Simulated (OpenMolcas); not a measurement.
# InCl (SMILES [Cl][In]): a first try and a second

Wanted: a single-point energy of InCl, MP2/def2-TZVPPD (core potential).

The calculation is run with OpenMolcas 26.06.

6 further runs of the same task are left out: 6 set aside as unsound or not needed.

**What is known from experiment.**

These values, all taken from reference works, describe free InCl in the gas phase, not solid indium(I) chloride. In the ¹Σ ground state the bond length is 2.4012 Å [4]. Microwave spectroscopy gives Bₑ = 0.1090580 cm⁻¹ for ¹¹⁵In³⁵Cl in the X ¹Σ⁺ state [3], which corresponds to the same bond length. The harmonic wavenumber ωₑ of that state, from electronic band spectra, is 317.4 cm⁻¹ [3], to be compared with a computed harmonic value. In the excited A ³Π₀⁺ state the bond is shorter and stiffer: band spectra give rₑ = 2.333 Å, Bₑ = 0.1155 cm⁻¹ and ωₑ = 340.3 cm⁻¹ [3].

The dissociation energy D₀ of ¹¹⁵In³⁵Cl is given as 428 kJ/mol [1] and, from thermochemical data with spectroscopic evidence, as 4.44 eV [3], which is the same energy in other units. Another compilation gives 435 kJ/mol for the bond strength [2]. The difference of 7 kJ/mol is smaller than the effect of spin-orbit coupling, which lowers the separated atoms, chiefly indium, more than the molecule. A calculation that omits it overestimates the dissociation energy by roughly 20 kJ/mol (0.2 eV), before any other error.

The first ionisation energy is listed as 9.51 eV, a value that its source marks as less certain [6], while photoelectron spectroscopy gives a vertical value of 9.75 eV [3]. The latter is the one to set beside an energy difference computed at the geometry of the neutral molecule. In the ultraviolet, molecular absorption spectrometry uses a wavelength of 267.2 nm [5].

Microwave spectroscopy gives nuclear quadrupole coupling constants e²Qq of −657 MHz at indium and −13.7 MHz at chlorine [7]. A second compilation lists 657.48 MHz for ¹¹⁵In [8], which matches the microwave result in magnitude but not in sign, and is best read as a magnitude. The chlorine coupling is far weaker than in a free chlorine atom, as expected for a strongly ionic bond.

Sources

[1] a printed reference work, on Group 13 diatomic hydrides and halides
[2] a printed reference work, on melting points, boiling points and bond dissociation energies
[3] a printed reference work, on spectroscopic constants of diatomic indium halides
[4] a printed reference work, on bond properties of heteronuclear diatomic molecules
[5] a printed reference work, on molecular absorption spectrometry of diatomic metal halides
[6] a printed reference work, on gas-phase ionization energies and ion thermochemistry of chlorine compounds
[7] a printed reference work, on nuclear quadrupole coupling in group III compounds
[8] a printed reference work, on nuclear quadrupole resonance data for metal compounds

The runs below aren't set against these values.

### Step 1. The molecule

The species is InCl (2 atoms), meant as a singlet with charge 0. SMILES: `[Cl][In]`. The shape comes from GFN2-xTB, which is rough for such elements, and wasn't checked as a minimum.

Bond lengths: Cl1–In2 2.386 Å.

### Step 2. Try one

Input file mol.inp:

```
* ClIn MP2

&gateway
  baslib=$CurrDir
  basisset
  Cl.def2-TZVPPD....
  Cl1 0.100000 0.100000 2.405660 angstrom
  End of Basis
  basisset
  In.def2-TZVPPD....
  In2 0.000000 0.000000 2.385660 angstrom
  End of Basis

&seward

&scf
  iterations=57
  prorbitals=1 1

&mbpt2
  frozen=9
```

The basis set def2-TZVPPD is read from a file made from the Basis Set Exchange's data (not shown).

The run is started by

```sh
$ export MOLCAS_MEM=1860
$ pymolcas mol.inp > mol.log
```

The log of the run:

```text
--- Start Module: gateway ---
[...]
--- Stop Module: gateway /rc=_RC_ALL_IS_WELL_ ---
[...]
      Basis functions          107
[...]
--- Start Module: scf ---
[...]
       Convergence after  16 Iterations
[...]
::    Total SCF energy                                231.9964225153
[...]
      Total spin, S                                     0.0000000000
[...]
      Total electronic charge=   38.000000
      Total            charge=   -0.000000
[...]
      Dipole Moment (debye):
      Origin of the operator (angstrom)=    0.0233    0.0233    2.3903
                   X=  2.2999E+00               Y=  2.2999E+00               Z=  4.5999E-01           Total=  3.2850E+00
      Quadrupole Moment (debye*angstrom):
[...]
--- Stop Module: scf /rc=_RC_ALL_IS_WELL_ ---
[...]
--- Start Module: mbpt2 ---
[...]
WARNING!
Default frozen orbitals as non valence orbitals is overwritten by user input.
Default values:   5
[...]
       Reference weight ( Cref**2 )         =        0.86696
::    Total MBPT2 energy                              231.4313749419
[...]
      Total MBPT2 calculations                           0.41      0.49
--- Stop Module: mbpt2 /rc=_RC_ALL_IS_WELL_ ---
[...]
```

Wall time 14 s (1 thread of AMD EPYC 9R14 (Zen 4), shared host); peak memory 0.62 GiB.

### Step 3. Reading the log

It ran to the end. The result can't be trusted all the same.

What is wrong: two atoms lie on top of or far too near each other. As the program read them, the closest atoms are 0.14 Å apart, against 2.39 Å in the sound input.

### Step 4. Try two

Input file mol.inp:

```
>>> EXPORT MOLCAS_PRINT=2

&gateway
 baslib = $CurrDir
 basisset
 Cl.def2-TZVPPD....
 Cl1 0.000000 0.000000 0.000000 angstrom
 End of Basis
 basisset
 In.def2-TZVPPD....
 In2 0.000000 0.000000 2.385660 angstrom
 End of Basis

&seward

&scf
 prorbitals = 1 1

&mbpt2
 frozen = 9
```

The basis set def2-TZVPPD is read from a file made from the Basis Set Exchange's data (not shown).

The run is started by

```sh
$ export MOLCAS_MEM=1860
$ pymolcas mol.inp > mol.log
```

The log of the run:

```text
--- Start Module: gateway ---
[...]
--- Stop Module: gateway /rc=_RC_ALL_IS_WELL_ ---
[...]
      Basis functions          107
[...]
--- Start Module: scf ---
[...]
       Convergence after  10 Iterations
[...]
::    Total SCF energy                               -648.8122310290
[...]
      Total spin, S                                     0.0000000000
[...]
      Total electronic charge=   38.000000
      Total            charge=   -0.000000
[...]
      Dipole Moment (debye):
      Origin of the operator (angstrom)=    0.0000    0.0000    1.8290
                   X=  1.1249E-15               Y=  2.6815E-15               Z=  3.2960E+00           Total=  3.2960E+00
      Quadrupole Moment (debye*angstrom):
[...]
--- Stop Module: scf /rc=_RC_ALL_IS_WELL_ ---
[...]
--- Start Module: mbpt2 ---
[...]
WARNING!
Default frozen orbitals as non valence orbitals is overwritten by user input.
Default values:   5
[...]
       Reference weight ( Cref**2 )         =        0.86740
::    Total MBPT2 energy                             -649.2689510592
[...]
      Total MBPT2 calculations                           0.20      0.25
--- Stop Module: mbpt2 /rc=_RC_ALL_IS_WELL_ ---
[...]
```

It took 6.9 s on 1 thread of AMD EPYC 9R14 (Zen 4), shared host; peak memory 0.62 GiB.

### Step 5. Results

Level: MP2/def2-TZVPPD (core potential).

| quantity | value |
| --- | --- |
| total energy | -649.26895 Eh |
| dipole moment (mean-field density) | 3.30 D |
| HOMO energy (Hartree–Fock orbitals) | -9.18 eV |
| LUMO energy (Hartree–Fock orbitals) | 0.41 eV |
| HOMO–LUMO gap (Hartree–Fock orbitals) | 9.59 eV |
| correlation energy (9 core orbitals frozen) | -456.7 mEh |

**Reading.** The first attempt's energy was +23965.077 eV off this one.
